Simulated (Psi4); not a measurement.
# MP2/def2-TZVPP (density fitting, core potential, density fitting for correlation, sweep point 4) run of InCl (SMILES [Cl][In])

What is the vertical ionisation energy of InCl at MP2/def2-TZVPP (density fitting, core potential, density fitting for correlation, sweep point 4)? 

Program for the calculation: Psi4 1.11.

**Experimental background.**

These values, all taken from reference works, describe free InCl in the gas phase, not solid indium(I) chloride. In the ¹Σ ground state the bond length is 2.4012 Å [4]. Microwave spectroscopy gives Bₑ = 0.1090580 cm⁻¹ for ¹¹⁵In³⁵Cl in the X ¹Σ⁺ state [3], which corresponds to the same bond length. The harmonic wavenumber ωₑ of that state, from electronic band spectra, is 317.4 cm⁻¹ [3], to be compared with a computed harmonic value. In the excited A ³Π₀⁺ state the bond is shorter and stiffer: band spectra give rₑ = 2.333 Å, Bₑ = 0.1155 cm⁻¹ and ωₑ = 340.3 cm⁻¹ [3].

The dissociation energy D₀ of ¹¹⁵In³⁵Cl is given as 428 kJ/mol [1] and, from thermochemical data with spectroscopic evidence, as 4.44 eV [3], which is the same energy in other units. Another compilation gives 435 kJ/mol for the bond strength [2]. The difference of 7 kJ/mol is smaller than the effect of spin-orbit coupling, which lowers the separated atoms, chiefly indium, more than the molecule. A calculation that omits it overestimates the dissociation energy by roughly 20 kJ/mol (0.2 eV), before any other error.

The first ionisation energy is listed as 9.51 eV, a value that its source marks as less certain [6], while photoelectron spectroscopy gives a vertical value of 9.75 eV [3]. The latter is the one to set beside an energy difference computed at the geometry of the neutral molecule. In the ultraviolet, molecular absorption spectrometry uses a wavelength of 267.2 nm [5].

Microwave spectroscopy gives nuclear quadrupole coupling constants e²Qq of −657 MHz at indium and −13.7 MHz at chlorine [7]. A second compilation lists 657.48 MHz for ¹¹⁵In [8], which matches the microwave result in magnitude but not in sign, and is best read as a magnitude. The chlorine coupling is far weaker than in a free chlorine atom, as expected for a strongly ionic bond.

Sources

[1] a printed reference work, on Group 13 diatomic hydrides and halides
[2] a printed reference work, on melting points, boiling points and bond dissociation energies
[3] a printed reference work, on spectroscopic constants of diatomic indium halides
[4] a printed reference work, on bond properties of heteronuclear diatomic molecules
[5] a printed reference work, on molecular absorption spectrometry of diatomic metal halides
[6] a printed reference work, on gas-phase ionization energies and ion thermochemistry of chlorine compounds
[7] a printed reference work, on nuclear quadrupole coupling in group III compounds
[8] a printed reference work, on nuclear quadrupole resonance data for metal compounds

This is context; the session makes no direct comparison.

**1. The system as given**

The species is InCl (2 atoms), meant as a singlet with charge 0. As SMILES, `[Cl][In]`. The shape comes from GFN2-xTB, which is rough for such elements, and wasn't checked as a minimum.

Bond lengths: Cl1–In2 2.386 Å.

**2. A single-point energy at MP2/def2-TZVPP (density fitting, core potential, density fitting for correlation, sweep point 4)**

run.py reads:

```python
import psi4

psi4.set_memory('1600 MB')
psi4.set_num_threads(1)
psi4.set_output_file('output.dat', False)

mol = psi4.geometry("""
Cl     0.000000     0.000000     0.000000
In     0.000000     0.000000     2.385660
units angstrom
symmetry c1
""")

psi4.set_options({
    'basis': 'def2-TZVPP',
    'puream': True,
    'scf_type': 'df',
    'num_frozen_docc': 9,
})

E, wfn = psi4.energy('mp2', molecule=mol, return_wfn=True)
print(f'mp2 energy: {E:.10f} Eh')
```

Run with:

```sh
$ python run.py
```

output.dat:

```text
[...]
    !!!  WARNING: ECP capability is in beta. Please check occupations closely.  !!!
[...]
  Running in c1 symmetry.
[...]
  Nuclear repulsion =   79.188259940305812
[...]
  Multiplicity = 1
[...]
  Nalpha       = 19
  Nbeta        = 19
[...]
    Number of basis functions: 92
[...]
   @DF-RHF iter   1:  -648.74247221135681   -1.18995e+00   4.50064e-03 DIIS/ADIIS
[...]
   @DF-RHF iter  11:  -648.81147826307176   -7.04858e-12   5.85202e-09 DIIS
[...]
    Orbital Energies [Eh]
    ---------------------
    Doubly Occupied:
       1A   -104.777811     2A    -10.506820     3A     -7.973156
       4A     -7.972569     5A     -7.972569     6A     -5.395555
       7A     -3.650772     8A     -3.650772     9A     -3.644975
      10A     -1.064103    11A     -1.037407    12A     -1.037407
      13A     -1.031552    14A     -1.031552    15A     -0.996495
      16A     -0.505658    17A     -0.426566    18A     -0.426566
      19A     -0.336449
[...]
  @DF-RHF Final Energy:  -648.81147826307176
   => Energetics <=
    Nuclear Repulsion Energy =             79.1882599403058123
    One-Electron Energy =               -1129.1219689955464673
    Two-Electron Energy =                 401.1222307921688071
    Total Energy =                       -648.8114782630717627
[...]
 Multipole Moments:
 ------------------------------------------------------------------------------------
     Multipole            Electronic (a.u.)      Nuclear  (a.u.)        Total (a.u.)
 ------------------------------------------------------------------------------------
 L = 1.  Multiply by 2.5417464519 to convert [e a0] to [Debye]
 Dipole X            :         -0.0000000            0.0000000           -0.0000000
 Dipole Y            :         -0.0000000            0.0000000           -0.0000000
 Dipole Z            :         37.9602383          -36.6687104            1.2915279
 Magnitude           :                                                    1.2915279
[...]
```

The script printed:

```text
mp2 energy: -649.2657123204 Eh
```

It took 2.7 s on 1 thread of Intel Xeon Platinum 8259CL at 2.50GHz (Skylake/Cascade Lake), shared host; peak memory 0.22 GiB.

**3. The doublet cation at the same level**

calc.py reads:

```python
import psi4

psi4.set_memory(1600000000)
psi4.set_num_threads(1)
psi4.core.set_output_file('output.dat', False)

geom = psi4.geometry("""
1 2
Cl     0.000000     0.000000     0.000000
In     0.000000     0.000000     2.385660
symmetry c1
""")

psi4.set_options({
    'basis': 'def2-TZVPP',
    'reference': 'uhf',
    'puream': True,
    'scf_type': 'df',
    'num_frozen_docc': 9,
    'maxiter': 150,
})

result = psi4.energy('mp2')
print('E =', round(result, 9))
```

Run with:

```sh
$ python calc.py
```

output.dat:

```text
[...]
    !!!  WARNING: ECP capability is in beta. Please check occupations closely.  !!!
[...]
  Running in c1 symmetry.
[...]
  Nuclear repulsion =   79.188259940305812
[...]
  Multiplicity = 2
[...]
  Nalpha       = 19
  Nbeta        = 18
[...]
    Number of basis functions: 92
[...]
   @DF-UHF iter   1:  -648.43071879682657   -8.78192e-01   3.78288e-03 ADIIS/DIIS
[...]
   @DF-UHF iter  14:  -648.49983303313138   -9.32232e-12   8.45553e-09 DIIS
[...]
   @S^2 Observed:                7.895348886E-01
[...]
    Orbital Energies [Eh]
    ---------------------
    Alpha Occupied:
       1A   -105.043163     2A    -10.768647     3A     -8.244058
       4A     -8.232322     5A     -8.232322     6A     -5.682938
       7A     -3.937460     8A     -3.937460     9A     -3.932591
      10A     -1.342245    11A     -1.323516    12A     -1.323516
      13A     -1.318576    14A     -1.318576    15A     -1.267115
      16A     -0.771722    17A     -0.664719    18A     -0.664719
      19A     -0.628126
    Alpha Virtual:
      20A     -0.196760    21A     -0.196760    22A     -0.117216
      23A     -0.025442    24A     -0.025442    25A     -0.009416
[...]
  @DF-UHF Final Energy:  -648.49983303313138
   => Energetics <=
    Nuclear Repulsion Energy =             79.1882599403058123
    One-Electron Energy =               -1118.9674499293901135
    Two-Electron Energy =                 391.2793569559527782
    Total Energy =                       -648.4998330331313809
  UHF NO Occupations:
  HONO-2 :   17  A 1.9992183
  HONO-1 :   18  A 1.9816460
[...]
 Multipole Moments:
 ------------------------------------------------------------------------------------
     Multipole            Electronic (a.u.)      Nuclear  (a.u.)        Total (a.u.)
 ------------------------------------------------------------------------------------
 L = 1.  Multiply by 2.5417464519 to convert [e a0] to [Debye]
 Dipole X            :          0.0000000            0.0000000            0.0000000
 Dipole Y            :          0.0000000            0.0000000            0.0000000
 Dipole Z            :         38.1736331          -36.6687104            1.5049227
 Magnitude           :                                                    1.5049227
[...]
```

On the terminal:

```text
E = -648.91338038
```

Run time: 3 s. Hardware: 1 thread of Intel Xeon Platinum 8259CL at 2.50GHz (Skylake/Cascade Lake), shared host; peak memory 0.22 GiB.

**4. Results**

Level: MP2/def2-TZVPP (density fitting, core potential, density fitting for correlation, sweep point 4), 9 core orbitals frozen.

| quantity | value |
| --- | --- |
| singlet InCl: total energy | -649.26571 Eh |
| singlet InCl: HOMO energy (Hartree–Fock orbitals) | -9.16 eV |
| singlet InCl: LUMO energy (Hartree–Fock orbitals) | 0.47 eV |
| singlet InCl: HOMO–LUMO gap (Hartree–Fock orbitals) | 9.62 eV |
| singlet InCl: correlation energy (9 core orbitals frozen) | -454.2 mEh |
| doublet cation: total energy | -648.91338 Eh |
| doublet cation: HOMO energy (Hartree–Fock orbitals) (highest over α and β) | -17.09 eV |
| doublet cation: LUMO energy (Hartree–Fock orbitals) (lowest over α and β) | -7.82 eV |
| doublet cation: correlation energy (9 core orbitals frozen) | -413.5 mEh |
| doublet cation: ⟨S²⟩ of the reference determinant | 0.790 |
| vertical ionisation energy (to the doublet cation) | 9.587 eV |

In words: Removing an electron at fixed nuclei costs 9.59 eV (221 kcal/mol).
